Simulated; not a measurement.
**KBr (SMILES [K][Br]) at 6 levels**

Aim: a comparison of 6 runs (HF/6-31G, PBE0/def2-SVP, B3LYP/6-31G*, SC-NEVPT2(4,6)/6-31G*, CCSD/STO-3G) of KBr. 

Program for the calculation: unnamed code.

9 further runs of the same task are left out: 1 that didn't finish, 8 set aside as unsound or not needed.

**What is known from experiment.**

Q: How long is the bond?
A: The equilibrium K–Br separation is given as 0.282 nm in a reference work [3]. This applies to the isolated molecule, not to the crystal.

Q: How much energy is needed to break it?
A: Reference works give 3.97 eV [3], 91.5 kcal/mol [4] and 378.7 kJ/mol [2]. The first two agree within rounding, and the third is lower by about 4 kJ/mol, or 0.04 eV. Spin–orbit coupling matters more than this spread: it lowers the ground level of the free bromine atom by about 0.15 eV, so a calculation that omits it gives a dissociation energy too high by about that amount.

Q: How large is the dipole moment?
A: Two compiled magnitudes are 10.63 D [5] and 10.41 D [6]. The second is an older value, and later measurements support the first.

Q: Does the molecule bind an extra electron?
A: Yes. The compiled electron affinity of the neutral molecule is 0.642 ± 0.01 eV [1], so the anion is stable against loss of the electron.

Q: What is known of the field gradient at the bromine nucleus?
A: The quadrupole coupling constant of ⁷⁹Br has a magnitude of 10.244 MHz in a 1955 compilation [7]. Comparing it with a computed field gradient also requires the nuclear quadrupole moment of ⁷⁹Br.

Sources

[1] a printed reference work, on electron affinities of molecules and radicals
[2] a printed reference work, on melting points, boiling points and bond dissociation energies
[3] a printed reference work, on ionic bonding in diatomic molecules
[4] a printed reference work, on polar covalence and bond energies of gaseous halides
[5] a printed reference work, on molecular shape, bond polarity and dipole moments
[6] a printed reference work, on bond lengths and dipole moments of small molecules
[7] a printed reference work, on nuclear quadrupole coupling in diatomic halides

The runs below aren't set against these values.

**1. The molecule**

The species is KBr (2 atoms), meant as a singlet with charge 0. As SMILES, `[K][Br]`. The shape is that of a PBE0-D4/def2-TZVP optimisation.

Bond lengths: K1–Br2 2.848 Å.

**2. Energy and gradient at HF/6-31G (run 1)**

File run.yaml:

```yaml
crystal:
  periodic: [false, false, false]
  atoms:
    - {symbol: K, position_ang: [1.227000, -0.459700, 0.613400]}
    - {symbol: Br, position_ang: [-1.197500, 0.399500, -0.609300]}
basis:
  gaussian:
    orbitals: 6-31G-spherical.json
hamiltonian:
  xc: hf
accuracy: high
output: {forces: true, orbitals: {seedname: orbitals}}
```

The basis set 6-31G is read from a file made from the Basis Set Exchange's data (not shown).

Started as:

```console
dft run run.yaml --threads 1 --pin off --max-ram 2610MiB --events-out events.jsonl --progress --plain --runs-dir runs
```

The program printed:

```text
Warning: RAYON_NUM_THREADS=1 ignored (pool sized by the plan → 1); use --threads N
Functional definition: HF
  name "HF"
  exchange = exact_x
  correlation = 0
934 factors; integrals over basis functions are off by at most 4.3e-9 eV
mean field evaluation 1: about -86293.6033 eV, gradient 1.4e1 eV
mean field evaluation 2: about -86293.6516 eV, gradient 1.5e1 eV
mean field evaluation 4: about -86294.4781 eV, gradient 7.2e-1 eV
mean field evaluation 8: about -86294.4878 eV, gradient 1.8e-4 eV
mean field evaluation 16: about -86294.4878 eV, gradient 8.1e-8 eV
mean field -86294.48777292 eV, -3171.2639331501 hartree, gradient 8.1e-8 eV, S^2 0.000000; 0 other end points of the search recorded, 0 dependent functions left out
the calculation of the forces begins
reference -86294.48777292 eV, -3171.2639331501 hartree; 27, 27 occupied and 27, 27 virtual orbitals, 934 factors
Total energy: -86294.48777292 eV, -3171.2639331501 hartree
Atom 0 at     1.227000    -0.459700     0.613400 Å, force     0.300243    -0.106401     0.151416 eV/Å
Atom 1 at    -1.197500     0.399500    -0.609300 Å, force    -0.300243     0.106401    -0.151416 eV/Å
Dipole moment:     2.097806    -0.743425     1.057945 e Å
```

Wall time 2.4 s (1 thread of Arm Neoverse V1, shared host); peak memory 0.12 GiB.

**3. Energy and gradient at PBE0/def2-SVP (run 2)**

File input.yaml:

```yaml
crystal:
  periodic: [false, false, false]
  atoms:
    - {symbol: K, position_ang: [1.227000, -0.459700, 0.613400]}
    - {symbol: Br, position_ang: [-1.197500, 0.399500, -0.609300]}
basis:
  gaussian: {orbitals: def2-SVP}
hamiltonian: {xc: {name: PBE0}}
accuracy: high
output: {forces: true, orbitals: {seedname: orbitals}}
```

Started as:

```console
dft run input.yaml --threads 1 --pin off --max-ram 2610MiB --events-out events.jsonl --progress --plain --runs-dir runs
```

The program printed, cut to the lines that bear on the results:

```text
Warning: RAYON_NUM_THREADS=1 ignored (pool sized by the plan → 1); use --threads N
Functional definition: PBE0
  name "PBE0"
[...]
933 factors; integrals over basis functions are off by at most 4.7e-9 eV
[...]
mean field -86349.91075096 eV, -3173.3006900259 hartree, gradient 3.2e-9 eV, S^2 0.000000; 0 other end points of the search recorded, 0 dependent functions left out
[...]
reference -86349.91075439 eV, -3173.3006901520 hartree; 27, 27 occupied and 29, 29 virtual orbitals, 933 factors
Total energy: -86349.91075439 eV, -3173.3006901520 hartree
Atom 0 at     1.227000    -0.459700     0.613400 Å, force    -0.059943     0.021243    -0.030230 eV/Å
Atom 1 at    -1.197500     0.399500    -0.609300 Å, force     0.059943    -0.021243     0.030230 eV/Å
Dipole moment:     1.837775    -0.651275     0.926809 e Å
```

Run time: 5.1 s. Hardware: 1 thread of Arm Neoverse V1, shared host; peak memory 0.17 GiB.

Runs 3 to 5 aren't shown in full; the table further down has their settings and results.

**4. Energy and forces at CCSD/STO-3G (run 6)**

File in.yaml:

```yaml
crystal:
  periodic: [false, false, false]
  atoms:
    - {symbol: K, position_ang: [1.227000, -0.459700, 0.613400]}
    - {symbol: Br, position_ang: [-1.197500, 0.399500, -0.609300]}
basis:
  gaussian:
    orbitals: STO-3G
correlation:
  method: ccsd
  frozen_orbitals: {Br: 9, K: 5}
accuracy: high
scf:
  omitted_lower_state_checks: [cluster_reference, increment]
output:
  forces: true
  orbitals: {seedname: orbitals}
```

Started as:

```console
dft run in.yaml --threads 1 --pin off --max-ram 2610MiB --events-out events.jsonl --progress --plain --runs-dir runs
```

The program printed, cut to the lines that bear on the results:

```text
Warning: RAYON_NUM_THREADS=1 ignored (pool sized by the plan → 1); use --threads N
[... 2 set-up lines as earlier in the session ...]
[...]
496 factors; integrals over basis functions are off by at most 5.8e-9 eV
[...]
mean field -85384.19788758 eV, -3137.8113968807 hartree, gradient 1.6e-8 eV, S^2 0.000000; 0 other end points of the search recorded, 0 dependent functions left out
14 core orbitals not correlated: weight in the atoms' cores, before any rotation towards them, 1.000 or more for the frozen orbitals, at most 0.000 for the correlated occupied ones
reference -85384.19788758 eV, -3137.8113968807 hartree; 13, 13 occupied and 4, 4 virtual orbitals, 496 factors
second order -0.51747037 eV of doubles, -0.00000000 eV of singles
cycle   1  -0.56164677 eV  change   -4.4e-2 eV  update   4.3e-2
[...]
cycle  17  -0.61418890 eV  change   3.8e-10 eV  update  9.3e-10
[...]
Total energy: -85384.81207648 eV, -3137.8339679064 hartree
Atom 0 at     1.227000    -0.459700     0.613400 Å, force    -0.408391     0.144726    -0.205956 eV/Å
Atom 1 at    -1.197500     0.399500    -0.609300 Å, force     0.408391    -0.144726     0.205956 eV/Å
Dipole moment:     1.496845    -0.530455     0.754874 e Å
Checks for a lower state left out: cluster_reference, increment
```

Wall time 0.97 s (1 thread of Arm Neoverse V1, shared host).

**5. Overview of the runs**

| run | level | Cartesian functions | accuracy | energy (Eh) | dipole moment (D) | HOMO energy (eV) | LUMO energy (eV) | wall time |
| --- | --- | --- | --- | --- | --- | --- | --- | --- |
| 1 | HF/6-31G | no | high | -3171.263933 | 11.84 | -8.40 | -0.42 | 2.4 s |
| 2 | PBE0/def2-SVP | no | high | -3173.300690 | 10.37 | -5.45 | -1.44 | 5.1 s |
| 3 | B3LYP/6-31G* (spherical functions) | no | high | -3173.861689 | 10.53 | -5.52 | -1.71 | 7.2 s |
| 4 | B3LYP/6-31G* (Cartesian functions) | yes | high | -3173.873118 | 10.37 | -5.54 | -1.69 | 8.1 s |
| 5 | SC-NEVPT2(4,6)/6-31G* (Cartesian functions) | yes | medium | -3171.440763 | 11.05 | – | – | 30 s |
| 6 | CCSD/STO-3G | no | high | -3137.833968 | 8.45 | -4.77 | 4.08 | 0.97 s |

**6. What came out**

| quantity | value |
| --- | --- |
| run 6: total energy | -3137.83397 Eh |
| run 6: dipole moment (correlated density) | 8.45 D |
| run 6: HOMO energy (Hartree–Fock orbitals) | -4.77 eV |
| run 6: LUMO energy (Hartree–Fock orbitals) | 4.08 eV |
| run 6: HOMO–LUMO gap (Hartree–Fock orbitals) | 8.85 eV |
| run 6: correlation energy (14 core orbitals frozen) | -22.6 mEh |
| run 6: T1 diagnostic | 0.010 |
| run 6: largest force on an atom | 0.480 eV/Å |

What this shows: The dipole moment (its size) runs from 8.45 D (CCSD/STO-3G) to 11.84 D (HF/6-31G). The two ends differ in method and basis. Over runs 1, 2, 3, 4 the HOMO–LUMO gap runs from 3.81 eV (B3LYP/6-31G*) to 7.97 eV (HF/6-31G). Totals of different functionals can't be ranked against each other. In run 6 the basis is minimal, so the values are rough. All runs together took 54 s, the longest 30 s.
